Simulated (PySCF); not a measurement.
**PF3 (SMILES FP(F)F): FCI/STO-6G**

What is the energy change on altering one bond length of PF3 at FCI/STO-6G? 

The calculation is run with PySCF 2.14.0.

10 further runs of the same task are left out: 3 that didn't finish, 7 set aside as unsound or not needed.

**Experimental background.**

These values describe the free PF₃ molecule in the gas phase, a pyramidal symmetric top, and all come from reference works. The rotational constant for the axes perpendicular to the symmetry axis (A = B) is 7819.9 MHz, compiled from rotational spectroscopy [5]. Another compilation gives 0.260847 cm⁻¹ [4], which on conversion agrees to about 0.1 MHz.

All four fundamentals appear in two compilations each. The symmetric stretch ν₁ (A₁) is put at 893.2 cm⁻¹ [2] and 892 cm⁻¹ [3], and the symmetric bend ν₂ (A₁) at 486.5 cm⁻¹ [2] and 487 cm⁻¹ [3]. The degenerate stretch ν₃ (E) is put at 858.4 cm⁻¹ [2] and 860 cm⁻¹ [1], and the degenerate bend ν₄ (E) at 345.6 cm⁻¹ [2] and 344 cm⁻¹ [1]. Within each pair the difference is below 2 cm⁻¹. Because these are observed fundamentals, harmonic wavenumbers calculated for the static molecule should lie higher, by roughly 10 cm⁻¹ for the stretches.

The dipole moment is given as 1.03 D [9] and 1.0 D [7]. For the geometry, one work gives a P–F length of 157 pm and an F–P–F angle of 97.7° [6]. Another gives a length of 1.56 Å, from gas electron diffraction or microwave work [8].

The first ionisation energy is 12.30 eV [13]. This matches the vertical energy usually reported for PF₃; the adiabatic energy is lower. The electron affinity is given as −1 eV [13], the negative sign meaning that the anion lies above the neutral molecule and a free electron.

The enthalpy of formation is less settled. The standard value for the gas is given as −958.4 kJ/mol [10], whereas other compilations have about −919 kJ/mol. A value of −944.8 kJ/mol, derived from the reaction of CaF₂ with PCl₃ [12], is 13.6 kJ/mol less negative than the first. An older value for the ideal gas, formed from the elements at 0 K, is −224.0 ± 0.9 kcal/mol [11]. Any comparison must use the same reference form of phosphorus, since red phosphorus lies below white by roughly 18 kJ/mol per mole of atoms.

Three geometric values are doubtful. A P–F length of 1.54 Å [7] is an old value and is short against the usual 1.57 Å. The accompanying F–P–F angle of 104° [7] is also old and is clearly too wide, the usual angle being about 97.8°. An angle of 96.9°, from gas electron diffraction or microwave work [8], is much closer but still slightly low, and later gas-phase work favours the larger angle.

Sources

[1] a printed reference work, on vibrational frequencies and rotational constants of small molecules
[2] a printed reference work, on vibrational frequencies of pyramidal inorganic molecules and ions
[3] a printed reference work, on rotational constants, vibrational frequencies and rotation barriers of molecules
[4] a printed reference work, on rotational constants and geometries of four-atomic molecules
[5] a printed reference work, on rotational energy levels of symmetric rotor molecules
[6] a printed reference work, on bonding and geometry of period 3 fluorides
[7] a printed reference work, on dipole moments and bond data of small molecules
[8] a printed reference work, on shapes of AB3 molecules and bond angles
[9] a printed reference work, on dielectric and dipole properties of inorganic substances
[10] a printed reference work, on standard thermodynamic properties of inorganic substances
[11] a printed reference work, on enthalpies of formation of small gas molecules
[12] a printed reference work, on thermochemistry and electrode potentials of phosphorus compounds
[13] a printed reference work, on absolute electronegativity and hardness of atoms and ligands

The runs below aren't set against these values.

### 1 The system as given

PF3 has 4 atoms, charge 0, and is taken as a singlet. As SMILES, `FP(F)F`. The shape is that of a GFN2-xTB optimisation.

Bond lengths: P1–F2 1.597 Å, P1–F3 1.598 Å, P1–F4 1.598 Å. Angles: F2–P1–F3 94.0°, F2–P1–F4 93.9°, F3–P1–F4 94.0°.

### 2 A single-point energy at FCI/STO-6G

calc.py reads:

```python
# PF3
from pyscf import gto, scf, mcscf
from pyscf import fci

molecule = gto.Mole()
molecule.atom = 'P -0.004630 0.005090 0.642290; F 1.349610 -0.029560 -0.203150; F -0.648490 1.180250 -0.228190; F -0.696500 -1.155780 -0.210950'
molecule.spin = 0
molecule.verbose = 3
molecule.basis = 'sto-6g'
molecule.max_memory = 1860
molecule.build()

calc0 = scf.RHF(molecule)
calc0.conv_tol = 1e-10
calc0.kernel()
if not calc0.converged:
    calc0 = calc0.newton().run(calc0.mo_coeff, calc0.mo_occ)

cas = mcscf.CASCI(calc0, calc0.mo_coeff.shape[-1] - 8, (molecule.nelec[0] - 8, molecule.nelec[1] - 8))  # full CI above the frozen core
cas.fcisolver = fci.direct_spin0.FCI(molecule)  # even spin states alone
cas.kernel()
print('<S^2> = %.4f' % cas.fcisolver.spin_square(cas.ci, cas.ncas, cas.nelecas)[0])
e_final = cas.e_tot
print(f'total energy: {e_final:.8f} hartree')
```

Launch:

```console
OMP_NUM_THREADS=1 python calc.py
```

The program printed:

```text
converged SCF energy = -636.428843676875
CASCI E = -636.532678644161  E(CI) = -144.943171891881  S^2 = 0.0000000
<S^2> = 0.0000
total energy: -636.53267864 hartree
```

Wall time 13 s (1 thread of Arm Neoverse V1, shared host); peak memory 0.18 GiB.

### 3 The distorted shape at the same level

input.py reads:

```python
from pyscf import gto, mcscf
from pyscf import fci

mol = gto.M(
    atom='''
P    0.133757   0.237286   0.812954
F    1.487997   0.202636  -0.032486
F   -0.510103   1.412446  -0.057526
F   -0.696500  -1.155780  -0.210950
''',
    max_memory=1860,
    verbose=3,
    basis='sto-6g',
    charge=0,
)

mf = mol.RHF()
mf.conv_tol = 1e-10
mf.kernel()
if not mf.converged:
    mf = mf.newton().run(mf.mo_coeff, mf.mo_occ)

cas = mcscf.CASCI(mf, mf.mo_coeff.shape[-1] - 8, (mol.nelec[0] - 8, mol.nelec[1] - 8))  # full CI above the frozen core
cas.fcisolver = fci.direct_spin0.FCI(mol)  # even spin states alone
cas.kernel()
print('<S^2> = %.4f' % cas.fcisolver.spin_square(cas.ci, cas.ncas, cas.nelecas)[0])
energy = cas.e_tot
print('Final energy', energy)
```

Launch:

```console
OMP_NUM_THREADS=1 python input.py
```

The program printed:

```text
converged SCF energy = -636.380947737256
CASCI E = -636.512178191014  E(CI) = -140.899918863447  S^2 = 0.0000000
<S^2> = 0.0000
Final energy -636.5121781910141
```

It took 14 s on 1 thread of Arm Neoverse V1, shared host; peak memory 0.18 GiB.

### 4 What came out

At FCI/STO-6G, 8 core orbitals frozen:

```
                                                         quantity          value
                                        first shape: total energy  -636.53268 Eh
                first shape: dipole moment (Hartree–Fock density)         1.76 D
                 first shape: HOMO energy (Hartree–Fock orbitals)       -8.94 eV
                 first shape: LUMO energy (Hartree–Fock orbitals)       10.70 eV
               first shape: HOMO–LUMO gap (Hartree–Fock orbitals)       19.63 eV
         first shape: correlation energy (8 core orbitals frozen)     -103.8 mEh
                                    distorted shape: total energy  -636.51218 Eh
            distorted shape: dipole moment (Hartree–Fock density)         1.92 D
             distorted shape: HOMO energy (Hartree–Fock orbitals)       -8.70 eV
             distorted shape: LUMO energy (Hartree–Fock orbitals)        7.55 eV
           distorted shape: HOMO–LUMO gap (Hartree–Fock orbitals)       16.25 eV
     distorted shape: correlation energy (8 core orbitals frozen)     -131.2 mEh
energy change with the P1–F4 bond stretched from 1.598 to 1.918 Å       0.558 eV
```

With the P1–F4 bond stretched from 1.598 to 1.918 Å the energy rises by 0.56 eV (12.9 kcal/mol). The first shape isn't relaxed at this level, so the change isn't measured from a minimum. The minimal basis adds a large error of its own. Mulliken charges (first shape) of the mean-field density run from -0.32 on F2 to +0.95 on P1; they depend strongly on the basis. Mulliken charges (distorted shape) of the mean-field density run from -0.30 on F2 to +0.86 on P1.
